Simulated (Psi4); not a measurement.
# HS (SMILES [SH]): UB2PLYP/cc-pVDZ (density fitting, density fitting for correlation, sweep point 1)

What is the vertical electron affinity of HS at UB2PLYP/cc-pVDZ (density fitting, density fitting for correlation, sweep point 1)? 

The results are computed with Psi4 1.11.

**What is known from experiment.**

HS is a diatomic radical with a single S–H σ bond and an unpaired electron in a π orbital that is essentially a sulfur 3p lone-pair orbital. All values here are taken from reference works.

The ground-state bond length is 1.341 Å [9], in line with the usual equilibrium distance. The harmonic frequency of the same state is 2697.0 cm⁻¹ [9]; this is an older value, and later measurements run from about the same figure to some 15 cm⁻¹ above it. The bond dissociation energy D₀ is given as 3.53 eV [8], which is low against the usual value of about 3.6 eV. As a D₀, it is smaller than the well depth of a calculated potential curve by the zero-point energy, about 0.17 eV.

The bond is only weakly polar, with a dipole moment of 0.758 D [7].

Removing an electron from the π shell takes 10.4219 ± 0.0004 eV [4]. Adding one fills that shell and gives closed-shell HS⁻; the electron affinity is listed as 2.319 ± 0.01 eV [5] and as 2.314 eV [6], a difference that lies within the uncertainty of the first.

For the gas-phase enthalpy of formation, the values are 143.0 ± 0.8 kJ/mol at 298 K [3], 138.5 ± 8 kJ/mol at 298 K [2] and 145 ± 20 kJ/mol [1]. They span 6.5 kJ/mol and agree within their uncertainties, the first being much the most tightly bounded.

Sources

[1] a printed reference work, on thermochemical and electrochemical data tables
[2] a printed reference work, on heats of formation of free radicals
[3] a printed reference work, on enthalpies of formation of free radicals
[4] a printed reference work, on ionisation energies of gas-phase atoms and small molecules
[5] a printed reference work, on electron affinities from negative-ion charge transfer reactions
[6] a printed reference work, on electron affinities and ionization of atoms and molecules
[7] a printed reference work, on electric dipole moments of small molecules
[8] a printed reference work, on spectroscopic constants of diatomic molecules
[9] a printed reference work, on ab initio calculations of small molecule properties

The runs below aren't set against these values.

### Step 1. The system as given

The species is HS (2 atoms), meant as a doublet with charge 0. SMILES: `[SH]`. The shape is that of a GFN2-xTB optimisation.

Bond lengths: S1–H2 1.330 Å.

### Step 2. A single-point energy at UB2PLYP/cc-pVDZ (density fitting, density fitting for correlation, sweep point 1)

job.in reads:

```
memory 1.6 GB

molecule geom {
  0 2
  S      1.07338334    -0.35086545     0.55197010
  H     -1.07338334     0.35086545    -0.55197010
  units bohr
  symmetry c1
}

set {
  basis cc-pVDZ
  reference uks
  puream true
  scf_type df
  dft_radial_points 99
  dft_spherical_points 590
  num_frozen_docc 5
  maxiter 150
}

e, wfn = energy("b2plyp", return_wfn=True)
```

Command:

```console
$ psi4 -i job.in -o job.out -n 1
```

job.out:

```text
[...]
  Running in c1 symmetry.
[...]
  Nuclear repulsion =    6.364600572385179
[...]
  Multiplicity = 2
[...]
  Nalpha       = 9
  Nbeta        = 8
[...]
    Number of basis functions: 23
[...]
   @DF-UKS iter   1:  -398.55257413942746   -2.97999e-01   5.92112e-03 ADIIS/DIIS
[...]
   @DF-UKS iter   7:  -398.56580203327820   -1.45170e-08   9.13878e-07 DIIS
[...]
   @S^2 Observed:                7.546041987E-01
[...]
    Orbital Energies [Eh]
    ---------------------
    Alpha Occupied:
       1A    -90.194706     2A     -8.389426     3A     -6.245829
       4A     -6.232519     5A     -6.225759     6A     -0.840566
       7A     -0.467576     8A     -0.376816     9A     -0.322460
    Alpha Virtual:
      10A      0.083892    11A      0.365112    12A      0.537596
      13A      0.559992    14A      0.572776    15A      0.603303
      16A      0.641303    17A      0.661159    18A      0.662367
      19A      0.712863    20A      1.058989    21A      1.525000
      22A      1.539380    23A      2.167328
[...]
  @DF-UKS Final Energy:  -398.56580203327820
   => Energetics <=
    Nuclear Repulsion Energy =              6.3646005723851786
    One-Electron Energy =                -562.9380472136581375
    Two-Electron Energy =                 170.4113767169417315
    DFT Exchange-Correlation Energy =     -12.4037321089469756
    Empirical Dispersion Energy =           0.0000000000000000
    VV10 Nonlocal Energy =                  0.0000000000000000
    Total Energy =                       -398.5658020332782598
[...]
 Multipole Moments:
 ------------------------------------------------------------------------------------
     Multipole            Electronic (a.u.)      Nuclear  (a.u.)        Total (a.u.)
 ------------------------------------------------------------------------------------
 L = 1.  Multiply by 2.5417464519 to convert [e a0] to [Debye]
 Dipole X            :          0.0000000           -0.0000000            0.0000000
 Dipole Y            :          0.0000000            0.0000000            0.0000000
 Dipole Z            :          0.8190817           -1.2079336           -0.3888519
 Magnitude           :                                                    0.3888519
[...]
```

Wall time 3.3 s (1 thread of Intel Xeon Platinum 8375C at 2.90GHz (Ice Lake), shared host); peak memory 0.3 GiB.

### Step 3. The singlet anion, same level

hs.dat reads:

```
memory 1600 mb

molecule {
  -1 1
  S      1.07338334    -0.35086545     0.55197010
  H     -1.07338334     0.35086545    -0.55197010
  units au
  symmetry c1
}

set basis cc-pVDZ
set puream true
set scf_type df
set dft_radial_points 99
set dft_spherical_points 590
set num_frozen_docc 5

energy('b2plyp')
```

Command:

```console
$ psi4 hs.dat hs.out -n 1
```

hs.out:

```text
[...]
  Running in c1 symmetry.
[...]
  Nuclear repulsion =    6.364600572385179
[...]
  Multiplicity = 1
[...]
  Nalpha       = 9
  Nbeta        = 9
[...]
    Number of basis functions: 23
[...]
   @DF-RKS iter   1:  -398.51558430000074   -2.61009e-01   1.59413e-02 DIIS/ADIIS
[...]
   @DF-RKS iter   6:  -398.60760021112912   -1.64623e-07   7.05656e-07 DIIS
[...]
    Orbital Energies [Eh]
    ---------------------
    Doubly Occupied:
       1A    -89.819873     2A     -8.012666     3A     -5.861014
       4A     -5.854405     5A     -5.854405     6A     -0.470322
       7A     -0.135786     8A      0.013378     9A      0.013378
[...]
  @DF-RKS Final Energy:  -398.60760021112912
   => Energetics <=
    Nuclear Repulsion Energy =              6.3646005723851786
    One-Electron Energy =                -569.0331626591395207
    Two-Electron Energy =                 176.6021291246770488
    DFT Exchange-Correlation Energy =     -12.5411672490518225
    Empirical Dispersion Energy =           0.0000000000000000
    VV10 Nonlocal Energy =                  0.0000000000000000
    Total Energy =                       -398.6076002111291245
[...]
 Multipole Moments:
 ------------------------------------------------------------------------------------
     Multipole            Electronic (a.u.)      Nuclear  (a.u.)        Total (a.u.)
 ------------------------------------------------------------------------------------
 L = 1.  Multiply by 2.5417464519 to convert [e a0] to [Debye]
 Dipole X            :          0.0000000           -0.0000000            0.0000000
 Dipole Y            :         -0.0000000            0.0000000           -0.0000000
 Dipole Z            :          1.0135385           -1.2079336           -0.1943951
 Magnitude           :                                                    0.1943951
[...]
```

It took 3.3 s on 1 thread of Intel Xeon Platinum 8375C at 2.90GHz (Ice Lake), shared host; peak memory 0.3 GiB.

### Step 4. Outcome

Level: UB2PLYP/cc-pVDZ (density fitting, density fitting for correlation, sweep point 1), 5 core orbitals frozen.

| quantity | value |
| --- | --- |
| doublet HS: total energy | -398.60302 Eh |
| doublet HS: HOMO energy (SCF part's orbitals) (highest over α and β) | -8.30 eV |
| doublet HS: LUMO energy (SCF part's orbitals) (lowest over α and β) | -2.63 eV |
| doublet HS: ⟨S²⟩ | 0.755 |
| singlet anion: total energy | -398.65278 Eh |
| singlet anion: HOMO energy (SCF part's orbitals) | 0.36 eV |
| singlet anion: LUMO energy (SCF part's orbitals) | 9.54 eV |
| singlet anion: HOMO–LUMO gap (to an unbound level, set by the basis) | 9.18 eV |
| vertical electron affinity (to the singlet anion) | 1.354 eV |

What this shows: At fixed nuclei the extra electron is bound by 1.35 eV (31 kcal/mol). The basis has no diffuse functions, so the error can be as large as this value. The HOMO (singlet anion) lies at positive energy, 0.36 eV; only total energies tell whether the electron is bound.
